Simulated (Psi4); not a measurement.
# B3LYP/def2-TZVPP (density fitting, sweep point 4) run of CH6Si (methylsilane)

What is the vertical electron affinity of CH6Si (methylsilane) at B3LYP/def2-TZVPP (density fitting, sweep point 4)? 

Program for the calculation: Psi4 1.11.

**What is known from experiment.**

Methylsilane is a symmetric rotor whose threefold axis runs along the C–Si bond. A compilation of rotational spectroscopy gives the rotational constant B, perpendicular to that axis, as 10968.96 MHz [5]. The compiled C–Si bond length is 1.867 Å [4], and the compiled electric dipole moment of the gas-phase molecule is 0.735 D [1].

The gas-phase heat of formation from the elements is listed as −8.0 kcal/mol, a compiled experimental value [3]. For breaking one Si–H bond to give CH₃SiH₂ and H, a reference work lists an enthalpy of 374.9 kJ/mol at 298 K [6]; this is an older value, and later work puts it higher. Zero-point energy, only partly offset by thermal terms, places this enthalpy roughly 20 kJ/mol below the static bond energy.

Fragmentation on ionization was studied in the gas phase by electron impact with the retarding potential difference method. The compiled appearance energies are 11.45 ± 0.05 eV for CH₄Si⁺, formed with loss of H₂, 11.80 ± 0.05 eV for CH₅Si⁺, formed with loss of H, and 14.05 ± 0.05 eV for CH₃Si⁺, formed with loss of H₂ and H [2]. Among these three channels, loss of H₂ thus opens first, 0.35 eV below loss of a hydrogen atom. These energies are onsets of ion formation, not adiabatic reaction energies.

Sources

[1] a printed reference work, on gas-phase electric dipole moments of small molecules
[2] a printed reference work, on ionization and appearance potentials of silicon compounds
[3] a printed reference work, on calculated and experimental heats of formation of molecules
[4] a printed reference work, on pi bonding and geometry of small molecules
[5] a printed reference work, on rotational energy levels of symmetric rotor molecules
[6] a printed reference work, on bond dissociation energies of polyatomic molecules

This is context; the session makes no direct comparison.

### 1 The molecule

The species is CH6Si (8 atoms), meant as a singlet with charge 0. As SMILES, `C[SiH3]`. The coordinates come from a PBE0-D4/def2-TZVP relaxation.

Bond lengths: C1–Si2 1.871 Å, C1–H3 1.092 Å, C1–H4 1.092 Å, C1–H5 1.092 Å, Si2–H6 1.488 Å, Si2–H7 1.488 Å, Si2–H8 1.488 Å. Some angles: C1–Si2–H6 110.7°, C1–Si2–H7 110.7°, C1–Si2–H8 110.7°, Si2–C1–H3 110.8°, Si2–C1–H4 110.8°, Si2–C1–H5 110.8°, H6–Si2–H7 108.2°, H6–Si2–H8 108.2°, H7–Si2–H8 108.2°, H3–C1–H4 108.1°.

### 2 A single-point energy at B3LYP/def2-TZVPP (density fitting, sweep point 4)

The input, job.in:

```
memory 1600 MB

molecule geom {
  C     -0.181500     0.239740    -0.940300
  Si     0.162420    -0.214550     0.841500
  H     -1.240470     0.112510    -1.175580
  H      0.395470    -0.391420    -1.619800
  H      0.086600     1.280720    -1.133860
  H     -0.624960     0.646220     1.765390
  H      1.605560    -0.040010     1.159870
  H     -0.203110    -1.633210     1.102780
  symmetry c1
}

set basis def2-TZVPP
set puream true
set scf_type df
set dft_radial_points 99
set dft_spherical_points 590

e_tot, wfn = energy('b3lyp', return_wfn=True)
```

Command:

```sh
psi4 -i job.in -o job.out -n 1
```

job.out:

```text
[...]
  Running in c1 symmetry.
[...]
  Nuclear repulsion =   62.848655984179004
[...]
  Multiplicity = 1
[...]
  Nalpha       = 13
  Nbeta        = 13
[...]
    Number of basis functions: 157
[...]
   @DF-RKS iter   1:  -330.96567909300899   -2.54580e-01   5.06380e-03 ADIIS/DIIS
[...]
   @DF-RKS iter   7:  -331.26211723492730   -3.36060e-07   5.63229e-07 DIIS
[...]
    Orbital Energies [Eh]
    ---------------------
    Doubly Occupied:
       1A    -66.099845     2A    -10.160871     3A     -5.263275
       4A     -3.621085     5A     -3.621085     6A     -3.620592
       7A     -0.706058     8A     -0.520573     9A     -0.417029
      10A     -0.417028    11A     -0.336699    12A     -0.336698
      13A     -0.330815
[...]
  @DF-RKS Final Energy:  -331.26211723492730
   => Energetics <=
    Nuclear Repulsion Energy =             62.8486559841790040
    One-Electron Energy =                -580.8274969541093924
    Two-Electron Energy =                 209.8031056456859460
    DFT Exchange-Correlation Energy =     -23.0863819106828387
    Empirical Dispersion Energy =           0.0000000000000000
    VV10 Nonlocal Energy =                  0.0000000000000000
    Total Energy =                       -331.2621172349273024
[...]
 Multipole Moments:
 ------------------------------------------------------------------------------------
     Multipole            Electronic (a.u.)      Nuclear  (a.u.)        Total (a.u.)
 ------------------------------------------------------------------------------------
 L = 1.  Multiply by 2.5417464519 to convert [e a0] to [Debye]
 Dipole X            :          0.2130277           -0.2712066           -0.0581790
 Dipole Y            :         -0.2814491            0.3582950            0.0768459
 Dipole Z            :          1.1038990           -1.4052898           -0.3013909
 Magnitude           :                                                    0.3164278
[...]
```

Run time: 26 s. Hardware: 1 thread of Intel Xeon at 2.70GHz, shared host; peak memory 1.1 GiB.

### 3 The doublet anion

The input, ch6si.in:

```
memory 1.6 GB

molecule molecule1 {
  -1 2
  C     -0.181500     0.239740    -0.940300
  Si     0.162420    -0.214550     0.841500
  H     -1.240470     0.112510    -1.175580
  H      0.395470    -0.391420    -1.619800
  H      0.086600     1.280720    -1.133860
  H     -0.624960     0.646220     1.765390
  H      1.605560    -0.040010     1.159870
  H     -0.203110    -1.633210     1.102780
  symmetry c1
}

set {
  basis                def2-TZVPP
  reference            uks
  puream               true
  scf_type             df
  dft_radial_points    99
  dft_spherical_points 590
  maxiter              100
}

E, wfn = energy("b3lyp", return_wfn=True)
print_variables()
```

Command:

```sh
psi4 -n 1 ch6si.in ch6si.out
```

ch6si.out:

```text
[...]
  Running in c1 symmetry.
[...]
  Nuclear repulsion =   62.848655984179004
[...]
  Multiplicity = 2
[...]
  Nalpha       = 14
  Nbeta        = 13
[...]
    Number of basis functions: 157
[...]
   @DF-UKS iter   1:  -330.68375978615006    2.73397e-02   6.03777e-03 DIIS/ADIIS
[...]
   @DF-UKS iter   9:  -331.18682651213896   -3.66969e-07   4.66981e-07 DIIS
[...]
   @S^2 Observed:                7.508801075E-01
[...]
    Orbital Energies [Eh]
    ---------------------
    Alpha Occupied:
       1A    -65.908920     2A     -9.960035     3A     -5.070381
       4A     -3.428733     5A     -3.428733     6A     -3.427325
       7A     -0.515521     8A     -0.331565     9A     -0.227049
      10A     -0.227048    11A     -0.150362    12A     -0.150362
      13A     -0.140931    14A      0.135155
    Alpha Virtual:
      15A      0.218147    16A      0.218148    17A      0.221634
      18A      0.237722    19A      0.256759    20A      0.256759
      21A      0.334600    22A      0.334601    23A      0.359222
      24A      0.359223    25A      0.364266    26A      0.396019
[...]
  @DF-UKS Final Energy:  -331.18682651213896
   => Energetics <=
    Nuclear Repulsion Energy =             62.8486559841790040
    One-Electron Energy =                -585.7217034069722104
    Two-Electron Energy =                 214.9018985978057117
    DFT Exchange-Correlation Energy =     -23.2156776871515511
    Empirical Dispersion Energy =           0.0000000000000000
    VV10 Nonlocal Energy =                  0.0000000000000000
    Total Energy =                       -331.1868265121390209
[...]
 Multipole Moments:
 ------------------------------------------------------------------------------------
     Multipole            Electronic (a.u.)      Nuclear  (a.u.)        Total (a.u.)
 ------------------------------------------------------------------------------------
 L = 1.  Multiply by 2.5417464519 to convert [e a0] to [Debye]
 Dipole X            :          0.2506541           -0.2712066           -0.0205525
 Dipole Y            :         -0.3311634            0.3582950            0.0271316
 Dipole Z            :          1.2988753           -1.4052898           -0.1064145
 Magnitude           :                                                    0.1117255
[...]
```

Run time: 52 s. Hardware: 1 thread of Intel Xeon at 2.70GHz, shared host; peak memory 1.1 GiB.

### 4 Summary of results

At B3LYP/def2-TZVPP (density fitting, sweep point 4):

```
                                         quantity          value
                      singlet CH6Si: total energy  -331.26212 Eh
                     singlet CH6Si: dipole moment         0.80 D
                       singlet CH6Si: HOMO energy       -9.00 eV
                       singlet CH6Si: LUMO energy        0.42 eV
                     singlet CH6Si: HOMO–LUMO gap        9.42 eV
                      doublet anion: total energy  -331.18683 Eh
doublet anion: HOMO energy (highest over α and β)        3.68 eV
 doublet anion: LUMO energy (lowest over α and β)        5.02 eV
                              doublet anion: ⟨S²⟩          0.751
vertical electron affinity (to the doublet anion)      -2.049 eV
```

The anion lies 2.05 eV (198 kJ/mol) above the neutral: the electron isn't bound at this level, and such a value depends on the basis. Without diffuse functions anions come out too high. The HOMO (doublet anion) lies at positive energy, 3.68 eV; only total energies tell whether the electron is bound.
